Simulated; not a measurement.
# LaS: relaxing cell and atoms and phonons, part 2 of 3

Aim: for LaS, 4 runs in a chain (relaxing cell and atoms and phonons).

DFT PBEsol, scalar-relativistic, plane waves, PAW.

**4. Relaxing cell and atoms: 18 GPa**

Input file input.yaml:

```yaml
crystal:
  lattice:
    - [3.3678632917, 0.0, 0.0]
    - [0.0, 3.3678632917, 0.0]
    - [0.0, 0.0, 3.3678632917]
  atoms:
    - { symbol: La, position: [0.0, 0.0, 0.0] }
    - { symbol: S, position: [0.5, 0.5, 0.5] }
scf:
  occupations: { method: fermi_dirac, width: 0.1 }
output:
  forces: true
  stress: true
  eigenvalues: true
hamiltonian:
  xc: pbesol
relax:
  f_tol: 0.005
  max_steps: 60
  cell: { stress_tol: 0.01, p_target: 18.0 }
kpoints:
  mp_grid: { grid: [12, 12, 12] }
```

The run is started by

```bash
> dft run input.yaml --threads 4 --pin off --max-ram 8192MiB --backend cpu --events-out ev --progress --plain --runs-dir out
```

Log:

```text
Warning: RAYON_NUM_THREADS=4 ignored (pool sized by the plan → 4); use --threads N
Engine: dft, aarch64-unknown-linux-gnu
Pseudopotentials: kind: paw
Pseudopotential: La, paw, valence charge 11, recommended cutoff 420 eV (normal), La.paw
Pseudopotential: S, paw, valence charge 6, recommended cutoff 420 eV (normal), S.paw
Functional definition: PBEsol
  exchange = pbesol_x
  correlation = pbesol_c
Crystal: 2 atoms, lattice volume = 38.200 Å³
Basis set: ecut = 420 eV, 739 PW (Γ), exchange–correlation on 48×48×48 points (8 copies of the dense FFT grid, shifted against one another)
Bands: 13, of which v1, the nominal top of the filled ones, is band 9 counted from 1 (8 counted from 0)
Symmetry: 48 space group operations
Space group: Pm-3m (ITA 221), of the structure as read, at distance tolerance 3.4e-5 Å
k-points: 84 of 1728
Non-local potential: La, projectors of the file, l = 0: 3, l = 1: 2, l = 2: 2, l = 3: 3
Non-local potential: S, projectors of the file, l = 0: 2, l = 1: 2, l = 2: 2
PAW form: soft (Blöchl's): semilocal exchange-correlation on the pseudo side does not see the compensation charge
PAW frozen core: La, regenerated for the run's functional, and the local potential with it (the file was generated under x = pbe(κ = 0.804, μ = 0.2195149727645171), c = pbe(β = 0.06672455060314922))
PAW frozen core: S, regenerated for the run's functional, and the local potential with it (the file was generated under x = pbe(κ = 0.804, μ = 0.2195149727645171), c = pbe(β = 0.06672455060314922))
PAW one-centre angular grid: La, 590 points (default); XC on 64 Gauss nodes
PAW one-centre angular grid: S, 110 points (default); XC on 64 Gauss nodes
Initial density: superposition of atomic densities (neutral atoms: chi_scale 0, normalization atom), corrected by the library's trained network
Initial wavefunctions: pseudopotential atomic-orbital guess
Functional: x = pbesol(κ = 0.804, μ = 0.12345679012345678), c = pbesol(β = 0.046)
SCF iter   1: F=—  HF=-7049.882746 eV  |F-HF|=—  |Δ(HF+E_count)|=         —  Δρ=3.93e-3  dr2=3.39e-3  ethr=1.77e-3  ⟨swp⟩=4.9  Hψ=5460  notcnv=0
preconditioner: auto → none  [metal: Δε(μ)=0.046 eV  Ē_g=11.984 eV  σ=0.100 eV  W_gap=0.11  n_scr=6 (ndim 8)  ℏωp=23.3 eV  f_vac=0.000  D(μ)=1.15/eV (n_scr^D=6)  sad-step TF]
SCF iter   2: F=—  HF=-7049.882155 eV  |F-HF|=—  |Δ(HF+E_count)|=   5.91e-4  Δρ=2.23e-3  dr2=1.09e-3  ethr=2.00e-5  ⟨swp⟩=2.1  Hψ=2266  notcnv=0
SCF iter   3: F=—  HF=-7049.882402 eV  |F-HF|=—  |Δ(HF+E_count)|=   2.47e-4  Δρ=3.35e-4  dr2=5.01e-5  ethr=6.41e-6  ⟨swp⟩=2.3  Hψ=1852  notcnv=0
SCF iter   4: F=—  HF=-7049.882434 eV  |F-HF|=—  |Δ(HF+E_count)|=   3.22e-5  Δρ=1.11e-4  dr2=3.30e-6  ethr=2.95e-7  ⟨swp⟩=2.3  Hψ=1654  notcnv=0
SCF iter   5: F=—  HF=-7049.882435 eV  |F-HF|=—  |Δ(HF+E_count)|=   1.08e-6  Δρ=3.24e-5  dr2=4.90e-7  ethr=1.94e-8  ⟨swp⟩=2.1  Hψ=1822  notcnv=0
SCF iter   6: F=-7049.882435 eV  HF=-7049.882435 eV  |F-HF|=1.94e-8  |Δ(HF+E_count)|=   5.70e-8  Δρ=1.02e-5  dr2=4.67e-8  ethr=5.88e-10  ⟨swp⟩=5.0  Hψ=5122  notcnv=0
SCF 1 converged in 6 iterations: F = -7049.882435 eV  dr2 = 4.67e-8
relax step   1: F+E_penalty+E_count = -7049.88243515 eV  Δ(F+E_penalty+E_count) = +0.000e0 eV  max|allowed force component| = 7.889e-31 eV/Å  Δτ_max = 0.0000 Å  P = +15.497 GPa  Ω = 38.200 Å³  (6 SCF iters, dr2 threshold 1.00e-7 eV, accepted)
Crystal: 2 atoms, lattice volume = 36.167 Å³
Initial density: handed on by an earlier stage of this run
Initial wavefunctions: those handed on with the density
iter 1 solved again at ethr=4.86e-6 eV; its pass at ethr=3.10e-3 eV (dr2=8.27e-4 eV) is discarded
SCF iter   1: F=—  HF=-7049.631541 eV  |F-HF|=—  |Δ(HF+E_count)|=         —  Δρ=1.67e-3  dr2=7.61e-4  ethr=4.86e-6  ⟨swp⟩=2.3  Hψ=10160  notcnv=0
preconditioner: auto → none  [metal: Δε(μ)=0.044 eV  Ē_g=12.154 eV  σ=0.100 eV  W_gap=0.11  n_scr=6 (ndim 8)  ℏωp=23.9 eV  f_vac=0.000  D(μ)=1.04/eV (n_scr^D=6)]
SCF iter   2: F=—  HF=-7049.631175 eV  |F-HF|=—  |Δ(HF+E_count)|=   3.66e-4  Δρ=7.57e-4  dr2=1.24e-4  ethr=4.48e-6  ⟨swp⟩=2.2  Hψ=1378  notcnv=0
SCF iter   3: F=—  HF=-7049.631136 eV  |F-HF|=—  |Δ(HF+E_count)|=   3.83e-5  Δρ=2.60e-4  dr2=4.95e-5  ethr=7.28e-7  ⟨swp⟩=2.3  Hψ=1683  notcnv=0
SCF iter   4: F=—  HF=-7049.631119 eV  |F-HF|=—  |Δ(HF+E_count)|=   1.76e-5  Δρ=4.67e-5  dr2=6.79e-7  ethr=2.91e-7  ⟨swp⟩=2.1  Hψ=1524  notcnv=0
SCF iter   5: F=-7049.631119 eV  HF=-7049.631119 eV  |F-HF|=3.63e-10  |Δ(HF+E_count)|=   2.91e-7  Δρ=8.33e-6  dr2=1.05e-8  ethr=1.18e-9  ⟨swp⟩=6.4  Hψ=5687  notcnv=0
SCF 2 converged in 5 iterations: F = -7049.631119 eV  dr2 = 1.05e-8
relax step   2: F+E_penalty+E_count = -7049.63111858 eV  Δ(F+E_penalty+E_count) = +2.513e-1 eV  max|allowed force component| = 9.532e-31 eV/Å  Δτ_max = 0.0000 Å  P = +24.496 GPa  Ω = 36.167 Å³  energy of the carried Pulay correction = +8.934e-5 eV  (5 SCF iters, dr2 threshold 2.00e-7 eV, rejected (line search))
Crystal: 2 atoms, lattice volume = 37.612 Å³
iter 1 solved again at ethr=2.38e-6 eV; its pass at ethr=3.10e-3 eV (dr2=4.04e-4 eV) is discarded
SCF iter   1: F=—  HF=-7049.821453 eV  |F-HF|=—  |Δ(HF+E_count)|=         —  Δρ=1.21e-3  dr2=4.18e-4  ethr=2.38e-6  ⟨swp⟩=2.1  Hψ=10189  notcnv=0
preconditioner: auto → none  [metal: Δε(μ)=0.060 eV  Ē_g=12.031 eV  σ=0.100 eV  W_gap=0.15  n_scr=6 (ndim 8)  ℏωp=23.4 eV  f_vac=0.000  D(μ)=1.12/eV (n_scr^D=6)]
SCF iter   2: F=—  HF=-7049.821259 eV  |F-HF|=—  |Δ(HF+E_count)|=   1.94e-4  Δρ=5.36e-4  dr2=6.50e-5  ethr=2.38e-6  ⟨swp⟩=2.2  Hψ=1432  notcnv=0
SCF iter   3: F=—  HF=-7049.821263 eV  |F-HF|=—  |Δ(HF+E_count)|=   3.95e-6  Δρ=1.66e-4  dr2=2.09e-5  ethr=3.82e-7  ⟨swp⟩=2.4  Hψ=1683  notcnv=0
SCF iter   4: F=—  HF=-7049.821256 eV  |F-HF|=—  |Δ(HF+E_count)|=   6.67e-6  Δρ=3.81e-5  dr2=6.02e-7  ethr=1.23e-7  ⟨swp⟩=2.1  Hψ=1524  notcnv=0
SCF iter   5: F=—  HF=-7049.821256 eV  |F-HF|=—  |Δ(HF+E_count)|=   3.36e-7  Δρ=6.69e-6  dr2=8.33e-9  ethr=3.54e-9  ⟨swp⟩=2.1  Hψ=1489  notcnv=0
SCF iter   6: F=—  HF=-7049.821256 eV  |F-HF|=—  |Δ(HF+E_count)|=  7.40e-10  Δρ=4.15e-7  dr2=2.65e-11  ethr=4.90e-11  ⟨swp⟩=2.1  Hψ=1806  notcnv=0
SCF iter   7: F=—  HF=-7049.821256 eV  |F-HF|=—  |Δ(HF+E_count)|=  8.19e-12  Δρ=9.43e-8  dr2=1.21e-12  ethr=1.56e-13 (applied; sched 1.00e-12)  ⟨swp⟩=2.2  Hψ=1751  notcnv=0
SCF iter   8: F=-7049.821256 eV  HF=-7049.821256 eV  |F-HF|=0.00e0  |Δ(HF+E_count)|=  9.09e-13  Δρ=7.33e-9  dr2=9.27e-15  ethr=1.00e-12  ⟨swp⟩=4.9  Hψ=3892  notcnv=0
SCF 3 converged in 8 iterations: F = -7049.821256 eV  dr2 = 9.27e-15
relax step   3: F+E_penalty+E_count = -7049.82125571 eV  Δ(F+E_penalty+E_count) = +6.118e-2 eV  max|allowed force component| = 2.169e-30 eV/Å  Δτ_max = 0.0000 Å  P = +17.872 GPa  Ω = 37.612 Å³  energy of the carried Pulay correction = +2.535e-5 eV  (8 SCF iters, accepted)
Crystal: 2 atoms, lattice volume = 37.581 Å³
iter 1 solved again at ethr=9.81e-10 eV; its pass at ethr=3.10e-3 eV (dr2=1.67e-7 eV) is discarded
SCF iter   1: F=—  HF=-7049.817737 eV  |F-HF|=—  |Δ(HF+E_count)|=         —  Δρ=2.51e-5  dr2=1.90e-7  ethr=9.81e-10  ⟨swp⟩=3.0  Hψ=9702  notcnv=0
preconditioner: auto → none  [metal: Δε(μ)=0.059 eV  Ē_g=12.036 eV  σ=0.100 eV  W_gap=0.15  n_scr=6 (ndim 8)  ℏωp=23.5 eV  f_vac=0.000  D(μ)=1.12/eV (n_scr^D=6)]
SCF iter   2: F=-7049.817778 eV  HF=-7049.817778 eV  |F-HF|=2.21e-8  |Δ(HF+E_count)|=   4.05e-5  Δρ=1.14e-5  dr2=2.97e-8  ethr=2.39e-10  ⟨swp⟩=3.0  Hψ=4088  notcnv=0
SCF 4 converged in 2 iterations: F = -7049.817778 eV  dr2 = 2.97e-8
relax step   4: F+E_penalty+E_count = -7049.81777772 eV  Δ(F+E_penalty+E_count) = +3.478e-3 eV  max|allowed force component| = 3.287e-30 eV/Å  Δτ_max = 0.0000 Å  P = +18.002 GPa  Ω = 37.581 Å³  energy of the carried Pulay correction = +2.670e-5 eV  (2 SCF iters, dr2 threshold 4.07e-8 eV, accepted)
Initial wavefunctions: pseudopotential atomic-orbital guess (no wavefunctions were taken with the density)
iter 1 solved again at ethr=2.89e-8 eV; its pass at ethr=3.10e-3 eV (dr2=4.92e-6 eV) is discarded
SCF iter   1: F=—  HF=-7049.817711 eV  |F-HF|=—  |Δ(HF+E_count)|=         —  Δρ=1.29e-5  dr2=2.98e-8  ethr=2.89e-8  ⟨swp⟩=3.0  Hψ=9211  notcnv=0
SCF iter   2: F=—  HF=-7049.817751 eV  |F-HF|=—  |Δ(HF+E_count)|=   4.02e-5  Δρ=5.56e-6  dr2=5.54e-9  ethr=1.76e-10  ⟨swp⟩=2.0  Hψ=1822  notcnv=0
SCF iter   3: F=—  HF=-7049.817751 eV  |F-HF|=—  |Δ(HF+E_count)|=   1.15e-9  Δρ=2.96e-6  dr2=5.59e-9  ethr=3.26e-11  ⟨swp⟩=2.1  Hψ=1704  notcnv=0
SCF iter   4: F=—  HF=-7049.817751 eV  |F-HF|=—  |Δ(HF+E_count)|=   1.72e-9  Δρ=2.83e-7  dr2=1.17e-11  ethr=3.26e-11  ⟨swp⟩=2.1  Hψ=1545  notcnv=0
SCF iter   5: F=—  HF=-7049.817751 eV  |F-HF|=—  |Δ(HF+E_count)|=  7.28e-12  Δρ=9.66e-8  dr2=1.34e-12  ethr=6.86e-14 (applied; sched 1.00e-12)  ⟨swp⟩=2.1  Hψ=1829  notcnv=0
SCF iter   6: F=-7049.817751 eV  HF=-7049.817751 eV  |F-HF|=1.82e-12  |Δ(HF+E_count)|=  2.73e-12  Δρ=5.57e-9  dr2=6.02e-15  ethr=1.00e-12  ⟨swp⟩=4.2  Hψ=3662  notcnv=0
SCF 5 converged in 6 iterations: F = -7049.817751 eV  dr2 = 6.02e-15
relax step   5: F+E_penalty+E_count = -7049.81775134 eV  Δ(F+E_penalty+E_count) = +2.639e-5 eV  max|allowed force component| = 4.667e-30 eV/Å  Δτ_max = 0.0000 Å  P = +18.003 GPa  Ω = 37.581 Å³  stress off target by 2.99e-3 GPa  SCF on the basis re-selected at this cell (its energy is not comparable with the rows above)  (6 SCF iters)
basis re-selected at this cell: Δ(F+E_penalty+E_count) = +2.639e-5 eV, ΔP = +0.001 GPa vs the last step (what re-selecting the basis moved, of the pressure what is left beyond the Pulay correction that the steps carried, after the strain that the cell walked since its last selection, with what the two solves' SCF thresholds leave and, on support functions, any second-order correction that the steps lacked; it is no measure of the basis error at this ecutwfc). This SCF's stress stands 2.99e-3 GPa from its target on what of the cell is left free (relax.cell.stress_tol is 1.00e-2 GPa) and its largest allowed force component is 4.67e-30 eV/Å (relax.f_tol is 5.00e-3 eV/Å): within both
SCF converged after 6 iterations
Free energy (F): -7049.817751 eV
Harris-Foulkes:  -7049.817751 eV  (|F-HF|=1.82e-12)
Internal energy: -7049.781717 eV  (E = F + TS)
E sigma→0 (E₀):  -7049.799734 eV
Entropy (-TS):   -0.036034 eV (-18.017 meV/atom)
Fermi energy:    16.051730 eV
--- Per-component energies (eV) ---
  E_band       = 53.650859
  E_kinetic    = 311.569405
  E_local      = -226.279027  (includes V_loc(G=0)·N_el)
  E_nonlocal   = 126.067428
  E_hartree    = 77.539314
  E_xc         = -240.347874
  E_vxc        = -242.448145  (∫ρ·V_xc dr)
  E_paw        = -5913.529401  (= ΣΔE_a)
  E_vpaw       = -70.337432  (= ΣTr[D̂ρ^β])
  E_aug_tail   = 0.000001  (compensation charges beyond the density's cutoff)
  E_ewald      = -1185.033023
  E_core_change = 0.231459  (= ΣΔE_core)
  E_smearing   = -0.036034  (= −TS)
  E_closure    = 0.000000  (closes the sum)
  Σ components = -7049.817751   (vs F -7049.817751, Δ=0.00e0)
--- Forces (eV/Å), atoms counted from 1 ---
  atom   1  La    -0.00000000    -0.00000000    -0.00000000
  atom   2  S      0.00000000     0.00000000    -0.00000000
  max |Σ_I F_I| component: 8.55e-30 eV/Å
--- Stress (GPa, compression-positive) ---
       18.002993       0.000000       0.000000
        0.000000      18.002993      -0.000000
        0.000000      -0.000000      18.002993
  P = ⅓ Tr σ = 18.0030 GPa (180.030 kbar)
--- Band table (eV; the first three rows and the last of 84) ---
  k-point 0: bands = ["-16.8726", "0.1705", "0.1705", "0.1705", "1.4838", "13.6877", "13.6877", "13.6934", "13.6934", "13.6934", "18.1114", "18.1114", "18.1114"]
  k-point 1: bands = ["-16.8550", "-0.2293", "0.1906", "0.1906", "1.8304", "13.0351", "13.6018", "13.6018", "13.7536", "14.3216", "18.0672", "18.1017", "18.1017"]
  k-point 2: bands = ["-16.8063", "-0.9448", "0.2462", "0.2462", "2.4192", "12.1595", "13.3509", "13.3509", "13.9475", "15.2319", "17.9294", "18.0829", "18.0829"]
  k-point 83: bands = ["-16.1207", "-1.1085", "-1.1085", "-1.1085", "3.0511", "8.9764", "8.9764", "8.9764", "18.2830", "18.2830", "18.2830", "18.6953", "18.6953"]
--- Relaxed structure (4 steps of the walk, 3 accepted, 1 SCFs on fresh bases) ---
  F+E_penalty+E_count = -7049.81775134 eV   max|allowed force component| = 4.667e-30 eV/Å   (the final SCF, on the basis selected at the relaxed cell)
  cell:  # Å, volume = 37.5807 Å³
    - [3.3495634419018887, -1.2839532962581572e-34, -1.2839532962581572e-34]
    - [-1.2839532962581572e-34, 3.3495634419018887, 1.2839532962581572e-34]
    - [-1.2839532962581572e-34, 1.2839532962581572e-34, 3.3495634419018887]
  atoms:
    - { symbol: La, position: [-6.43351903165001e-48, 3.386062648236849e-50, 3.386062648236847e-50] }
    - { symbol: S, position: [0.49999999999999994, 0.49999999999999994, 0.49999999999999994] }
```

Run time: 7.5 s. Hardware: 4 threads of Arm Neoverse N1, shared host; peak memory 0.38 GiB.

The steps of the relaxation:

| step | E - E(step 1) (eV/cell) | largest force component (eV/Å) | pressure (GPa) | volume (Å³) |
| --- | --- | --- | --- | --- |
| 1 | 0.0000 | 0.0000 | 15.50 | 38.20 |
| 2 | 0.2513 | 0.0000 | 24.50 | 36.17 |
| 3 | 0.0612 | 0.0000 | 17.87 | 37.61 |
| 4 | 0.0647 | 0.0000 | 18.00 | 37.58 |
| 5 | 0.0647 | 0.0000 | 18.00 | 37.58 |

Step 1 is the start. Step 5 repeats the geometry before it on a plane-wave basis chosen anew for that cell, so its energy need not be comparable with the rows above. Step 2 was tried and not accepted.

«Before» is this run's own start.

|  | before | after | change |
| --- | --- | --- | --- |
| a (Å) | 3.368 | 3.350 | -0.5 % |
| b (Å) | 3.368 | 3.350 | -0.5 % |
| c (Å) | 3.368 | 3.350 | -0.5 % |
| volume (Å³/atom) | 19.10 | 18.79 | -1.6 % |
| shortest distance (Å) | 2.917 | 2.901 | -0.5 % |
| space group (0.01 Å) | Pm-3m | Pm-3m | same |

Forces and stress were held to the start's 48 operations: a distortion of lower symmetry was not tested.

(Part 2 of 3 ends here.)
